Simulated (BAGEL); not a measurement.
**BCl3 (boron trichloride) at HF/def2-SVP (density fitting with svp-jkfit)**

What is the energy difference between two shapes of BCl3 (boron trichloride) at HF/def2-SVP (density fitting with svp-jkfit)? 

The calculation is run with BAGEL 1.2.2.

1 further run of the same task is left out (it didn't finish).

**What is known from experiment.**

Boron trichloride is a planar, trigonal molecule (D₃h) in which three equal B–Cl σ bonds are supplemented by π donation from chlorine into the otherwise empty boron p orbital.

The bond length from gas electron diffraction is 1.742 Å [6]. An older compiled value, 1.72 ± 0.01 Å [5], is short against the modern distance of about 1.74 Å, and the diffraction value is to be preferred. Being averaged over vibration, the latter exceeds the equilibrium distance by some thousandths of an ångström, which matters at the precision quoted.

The π system and the chlorine lone pairs appear in compiled ultraviolet photoelectron data for the gas. The first ionisation, from the in-plane lone-pair orbital 1a₂′, has an adiabatic energy of 11.64 ± 0.02 eV and a vertical energy of 11.73 ± 0.01 eV [4]. For the band assigned to 1e″, the out-of-plane lone pairs, the corresponding energies are 12.19 ± 0.04 and 12.39 ± 0.02 eV [4]; this assignment is disputed, and another study gives the band to the in-plane orbital 3e′. The π-bonding orbital 1a₂″ follows at 14.22 ± 0.02 eV adiabatic and 14.42 ± 0.01 eV vertical [4]. The vertical energies are the ones to set beside a calculation that keeps the cation at the neutral geometry; the adiabatic ones call for a relaxed cation.

The strength of the bonds is reflected in the enthalpy of formation of the gas from the elements, compiled as −96.5 kcal/mol at 298 K [1, 2]. The value of −403.76 kJ/mol in another reference work [3] is the same figure in other units, so the three entries are best counted as one.

Sources

[1] a printed reference work, on thermochemical data for barium, beryllium, bismuth, boron compounds
[2] a printed reference work, on standard thermodynamic properties of inorganic and organic compounds
[3] a printed reference work, on standard thermodynamic data of inorganic and organic substances
[4] a printed reference work, on ultraviolet photoelectron ionization energies of small molecules
[5] a printed reference work, on bond lengths and angles of inorganic molecules
[6] a printed reference work, on gas-phase structures of small inorganic molecules

This is context; the session makes no direct comparison.

### Step 1. The molecule

BCl3 has 4 atoms, charge 0, and is taken as a singlet. SMILES: `ClB(Cl)Cl`. The shape is that of a GFN2-xTB optimisation.

Bond lengths: B1–Cl2 1.722 Å, B1–Cl3 1.723 Å, B1–Cl4 1.724 Å. Angles: Cl2–B1–Cl3 120.0°, Cl2–B1–Cl4 120.0°, Cl3–B1–Cl4 120.0°.

### Step 2. The energy at HF/def2-SVP (density fitting with svp-jkfit)

The input, input.json:

```json
{ "bagel" : [

{
  "title" : "molecule",
  "basis" : "svp",
  "df_basis" : "svp-jkfit",
  "angstrom" : true,
  "geometry" : [
    { "atom" : "B", "xyz" : [    0.000530,    0.000400,    0.004030 ] },
    { "atom" : "Cl", "xyz" : [    1.722160,   -0.027500,    0.011870 ] },
    { "atom" : "Cl", "xyz" : [   -0.837250,    1.505610,   -0.018540 ] },
    { "atom" : "Cl", "xyz" : [   -0.885440,   -1.478510,    0.002640 ] }
  ]
},
{
  "title" : "hf",
  "charge" : 0
},
{
  "title" : "print",
  "file" : "orbitals.molden",
  "orbitals" : true
}

]}
```

Launch:

```
BAGEL_NUM_THREADS=1 BAGEL input.json > input.out
```

The program printed:

```text
* using 1 threads per process

  ===============================================================
  ===============================================================

  *** Geometry ***

  { "atom" : "B", "xyz" : [      0.001002,      0.000756,      0.007616 ] },
  { "atom" : "Cl", "xyz" : [      3.254411,     -0.051967,      0.022431 ] },
  { "atom" : "Cl", "xyz" : [     -1.582173,      2.845191,     -0.035036 ] },
  { "atom" : "Cl", "xyz" : [     -1.673239,     -2.793979,      0.004989 ] },

  Number of auxiliary basis functions:      459

  Since a DF basis is specified, we compute 2- and 3-index integrals:
    o Being stored without compression. Storage requirement is 0.017 GB

  Number of basis functions:       68
  Number of electrons      :       56

    * METHOD: MOLECULE                             0.16

  *** RHF ***

  === Nuclear Repulsion ===
   232.0686769890

      * DIIS with orbital gradients will be used.

  === RHF iteration (svp) ===
      0      -1402.81848838          0.00737586           0.05
      1      -1402.85080913          0.00363703           0.05
      2      -1402.85652735          0.00107479           0.05
      3      -1402.85718658          0.00012717           0.05
      4      -1402.85720166          0.00003468           0.05
      5      -1402.85720291          0.00000806           0.05
      6      -1402.85720297          0.00000136           0.05
      7      -1402.85720297          0.00000029           0.05
      8      -1402.85720297          0.00000005           0.05
      9      -1402.85720297          0.00000001           0.05
     10      -1402.85720297          0.00000000           0.05
    * SCF iteration converged.

    * Permanent dipole moment:
           (   -0.003542,    -0.002374,    -0.004546) a.u.

    * METHOD: HF                                   0.67

    * METHOD: PRINT                                0.01

  ===============================================================
```

It took 0.99 s on 1 thread of Arm Neoverse V1, shared host; peak memory 0.24 GiB.

### Step 3. The distorted shape at the same level

The input, calc.json:

```json
{ "bagel": [

{
  "title": "molecule",
  "basis": "svp",
  "df_basis": "svp-jkfit",
  "angstrom": true,
  "geometry": [
    { "atom": "B", "xyz": [       0.014303,       0.018094,      -0.005564 ] },
    { "atom": "Cl", "xyz": [       1.724458,      -0.036389,       0.033212 ] },
    { "atom": "Cl", "xyz": [      -0.930306,       1.498987,      -0.062111 ] },
    { "atom": "Cl", "xyz": [      -0.891217,      -1.524503,       0.000853 ] }
  ]
},

{ "title": "hf" },

{ "title": "print", "file": "orbitals.molden", "orbitals": true }

]}
```

Launch:

```
BAGEL_NUM_THREADS=1 BAGEL calc.json > calc.out
```

The program printed:

```text
* using 1 threads per process

  ===============================================================
  ===============================================================

  *** Geometry ***

  { "atom" : "B", "xyz" : [      0.027029,      0.034193,     -0.010514 ] },
  { "atom" : "Cl", "xyz" : [      3.258753,     -0.068765,      0.062762 ] },
  { "atom" : "Cl", "xyz" : [     -1.758024,      2.832675,     -0.117373 ] },
  { "atom" : "Cl", "xyz" : [     -1.684156,     -2.880893,      0.001612 ] },

  Number of auxiliary basis functions:      459

  Since a DF basis is specified, we compute 2- and 3-index integrals:
    o Being stored without compression. Storage requirement is 0.017 GB

  Number of basis functions:       68
  Number of electrons      :       56

    * METHOD: MOLECULE                             0.17

  *** RHF ***

  === Nuclear Repulsion ===
   228.2475170511

      * DIIS with orbital gradients will be used.

  === RHF iteration (svp) ===
      0      -1402.81481704          0.00777319           0.06
      1      -1402.84887111          0.00400563           0.05
      2      -1402.85586595          0.00107424           0.05
      3      -1402.85656898          0.00013219           0.05
      4      -1402.85658547          0.00003507           0.05
      5      -1402.85658680          0.00000932           0.05
      6      -1402.85658688          0.00000188           0.05
      7      -1402.85658689          0.00000064           0.05
      8      -1402.85658689          0.00000021           0.05
      9      -1402.85658689          0.00000005           0.05
     10      -1402.85658689          0.00000002           0.05
     11      -1402.85658689          0.00000001           0.05
    * SCF iteration converged.

    * Permanent dipole moment:
           (   -0.167784,    -0.099188,    -0.005055) a.u.

    * METHOD: HF                                   0.73

    * METHOD: PRINT                                0.01

  ===============================================================
```

Wall time 1.1 s (1 thread of Arm Neoverse V1, shared host); peak memory 0.24 GiB.

### Step 4. Outcome

Level: HF/def2-SVP (density fitting with svp-jkfit).

```
                              quantity           value
             first shape: total energy  -1402.85720 Eh
            first shape: dipole moment          0.02 D
              first shape: HOMO energy       -12.29 eV
              first shape: LUMO energy         2.61 eV
            first shape: HOMO–LUMO gap        14.90 eV
         distorted shape: total energy  -1402.85659 Eh
        distorted shape: dipole moment          0.50 D
          distorted shape: HOMO energy       -12.31 eV
          distorted shape: LUMO energy         2.40 eV
        distorted shape: HOMO–LUMO gap        14.71 eV
energy change with the atoms displaced        0.017 eV
```

What this shows: With the atoms displaced the energy rises by 0.02 eV (0.4 kcal/mol). The first shape isn't relaxed at this level, so the change isn't measured from a minimum.
